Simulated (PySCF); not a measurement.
# Cu2 (SMILES [Cu][Cu]): a first try and a second

Wanted: the energy of Cu2, BMK/3-21G (density fitting, ddCOSMO dimethylsulfoxide).

Program for the calculation: PySCF 2.14.0.

**Experimental background.**

The values below describe the free Cu₂ molecule and are all taken from reference works. The spectroscopic constants refer to its ¹Σg⁺ ground state.

Supersonic beam spectroscopy, applied to dimers in a jet, gives a first ionisation potential of 7.894 ± 0.015 eV [2]. A second compilation lists 7.90 eV [1], the same within that uncertainty. The jet work also gives a harmonic stretching frequency of 266.1 cm⁻¹ [2]. Compiled spectroscopic data put ωe at 266.4 cm⁻¹ [6], while another value from gas-phase spectroscopy is 264.55 cm⁻¹ [3]. These three frequencies span just under 2 cm⁻¹.

Optical spectroscopy of the gas-phase dimer gives an equilibrium bond length of 2.220 Å [2]. A compiled distance of 4.19 a.u. [7] agrees with this to within 0.01 Å. Another compilation has 2.21 Å [6], slightly below the usual 2.22 Å and possibly truncated, so 2.220 Å is the better reference.

High-temperature mass spectrometry gives a dissociation energy D₀ of 2.04 eV, corrected to 0 K with partition functions [3]. Compiled bond energies of 46 kcal/mol [4] and 45 ± 2 kcal/mol [5] correspond to about 2.0 eV, and the mass-spectrometric result lies right at the upper limit of the range quoted for the latter. A well depth Dₑ calculated with fixed nuclei should be compared with D₀ only after subtracting the zero-point energy of the stretch, about 0.02 eV.

Thermochemical tables give a standard enthalpy of formation of 484.2 kJ/mol for the gaseous dimer [8]. This is measured from solid copper, so it combines the cost of vaporising two atoms with the energy regained when they bind, and is not itself a bond energy.

Sources

[1] a printed reference work, on ionic radii, ionisation potentials and electron affinities
[2] a printed reference work, on bond lengths and energies of transition metal dimers
[3] a printed reference work, on spectroscopic constants of transition-metal dimer molecules
[4] a printed reference work, on lone pairs, electronegativity and diatomic bond energies
[5] a printed reference work, on relativistic effects in heavy metal hydrides and dimers
[6] a printed reference work, on molecular orbitals and spectroscopic parameters of dimers
[7] a printed reference work, on real-space finite-difference calculations of diatomic molecules
[8] a printed reference work, on standard thermodynamic properties of inorganic substances

The runs below aren't set against these values.

## (1) The structure to begin with

Cu2: 2 atoms, total charge 0, spin state singlet. As SMILES, `[Cu][Cu]`. Geometry: the measured bond length.

Bond lengths: Cu1–Cu2 2.220 Å.

## (2) Try one

File run.py:

```python
# Cu2
from pyscf import gto, dft, solvent

mol = gto.M(
    atom=[
    ('Cu', (0.000000, 0.000000, 0.000000)),
    ('Cu', (0.000000, 0.000000, 2.219700)),
],
    verbose=4,
    basis='3-21g',
    spin=1,
    max_memory=1860,
)

calc0 = dft.RKS(mol)
calc0.xc = 'hyb_mgga_x_bmk,gga_c_bmk'
calc0 = calc0.density_fit()
calc0 = calc0.ddCOSMO()
calc0.with_solvent.eps = 46.826  # dimethylsulfoxide
calc0 = calc0.newton()
calc0.kernel()

energy = calc0.e_tot
print(f'total energy: {energy:.8f} hartree')
calc0.analyze()
```

Command:

```bash
OMP_NUM_THREADS=1 python run.py
```

Log:

```text
RuntimeError: Electron number 58 and spin 1 are not consistent
Note mol.spin = 2S = Nalpha - Nbeta, not 2S+1
```

Wall time 0.6 s (1 thread of Arm Neoverse V1, shared host); peak memory 0.11 GiB.

## (3) What went wrong

The program refused the input.

The telling line is `RuntimeError: Electron number 58 and spin 1 are not consistent`. What is wrong: the electron count doesn't fit the spin or reference typed: an even count needs an odd multiplicity, an odd count an even one. To mend it: multiplicity 1 in place of 2.

## (4) Second attempt

File run.py:

```python
from pyscf import gto, dft, solvent

mol = gto.M(
    atom=[
    ('Cu', (0.000000, 0.000000, 0.000000)),
    ('Cu', (0.000000, 0.000000, 2.219700)),
],
    max_memory=1860,
    basis='3-21g',
    charge=0,
    verbose=4,
    spin=0,
)

calc0 = dft.RKS(mol)
calc0.xc = 'hyb_mgga_x_bmk,gga_c_bmk'
calc0 = calc0.density_fit()
calc0 = calc0.ddCOSMO()
calc0.with_solvent.eps = 46.826  # dimethylsulfoxide
calc0.level_shift = 0.5
calc0.init_guess = 'huckel'
calc0 = calc0.newton()
calc0.kernel()

etot = calc0.e_tot
print('E(%s) = %.9f' % ('BMK', etot))
dip = calc0.dip_moment()
pop, q = calc0.mulliken_pop()
```

Command:

```bash
OMP_NUM_THREADS=1 python run.py
```

Log:

```text
PySCF version 2.14.0

[INPUT] num. atoms = 2
[INPUT] num. electrons = 58
[INPUT] charge = 0
[INPUT] spin (= nelec alpha-beta = 2S) = 0
[INPUT] symmetry False subgroup None
[INPUT] Mole.unit = angstrom
[INPUT] Symbol           X                Y                Z      unit          X                Y                Z       unit  Magmom
[INPUT]  1 Cu     0.000000000000   0.000000000000   0.000000000000 AA    0.000000000000   0.000000000000   0.000000000000 Bohr   0.0
[INPUT]  2 Cu     0.000000000000   0.000000000000   2.219700000000 AA    0.000000000000   0.000000000000   4.194625078697 Bohr   0.0

nuclear repulsion = 200.494676930991
number of shells = 22
number of NR pGTOs = 108
number of NR cGTOs = 54
basis = 3-21g
ecp = {}

[... 59 lines left out ...]
WARN: 1 small eigenvectors of overlap matrix removed because of linear dependency between AOs.
[... 54 lines left out ...]
Solvent Energy = -11.7008306156944
[... 22 lines left out ...]
Solvent Energy = -0.779819631525344
[... 22 lines left out ...]
Solvent Energy = -0.0321752555925542
[... 22 lines left out ...]
Solvent Energy = -0.000970638981202064
[... 25 lines left out ...]
Solvent Energy = -0.0016767238258402
[... 26 lines left out ...]
Solvent Energy = -0.00167533947898281
[... 27 lines left out ...]
Solvent Energy = -0.00167102046881374
[... 17 lines left out ...]
Solvent Energy = -0.00167041260200725
[... 14 lines left out ...]
Solvent Energy = -0.00166998331087338
[... 14 lines left out ...]
Dipole moment(X, Y, Z, Debye):  1.00601, -0.25548, -0.00005
[... 57 lines left out ...]
charge of    1Cu =     -0.00000
```

It took 4.3 min on 1 thread of Arm Neoverse V1, shared host; peak memory 0.27 GiB.

## (5) What came out

At BMK/3-21G (density fitting, ddCOSMO dimethylsulfoxide):

| quantity | value |
| --- | --- |
| total energy | -3262.67668 Eh |
| dipole moment | 1.04 D |
| HOMO energy | -3.82 eV |
| LUMO energy | -0.13 eV |
| HOMO–LUMO gap | 3.69 eV |
| solvent term in the energy | -4.4 kJ/mol |

The shape has a centre of inversion, so the dipole should vanish: the solution has broken the symmetry.
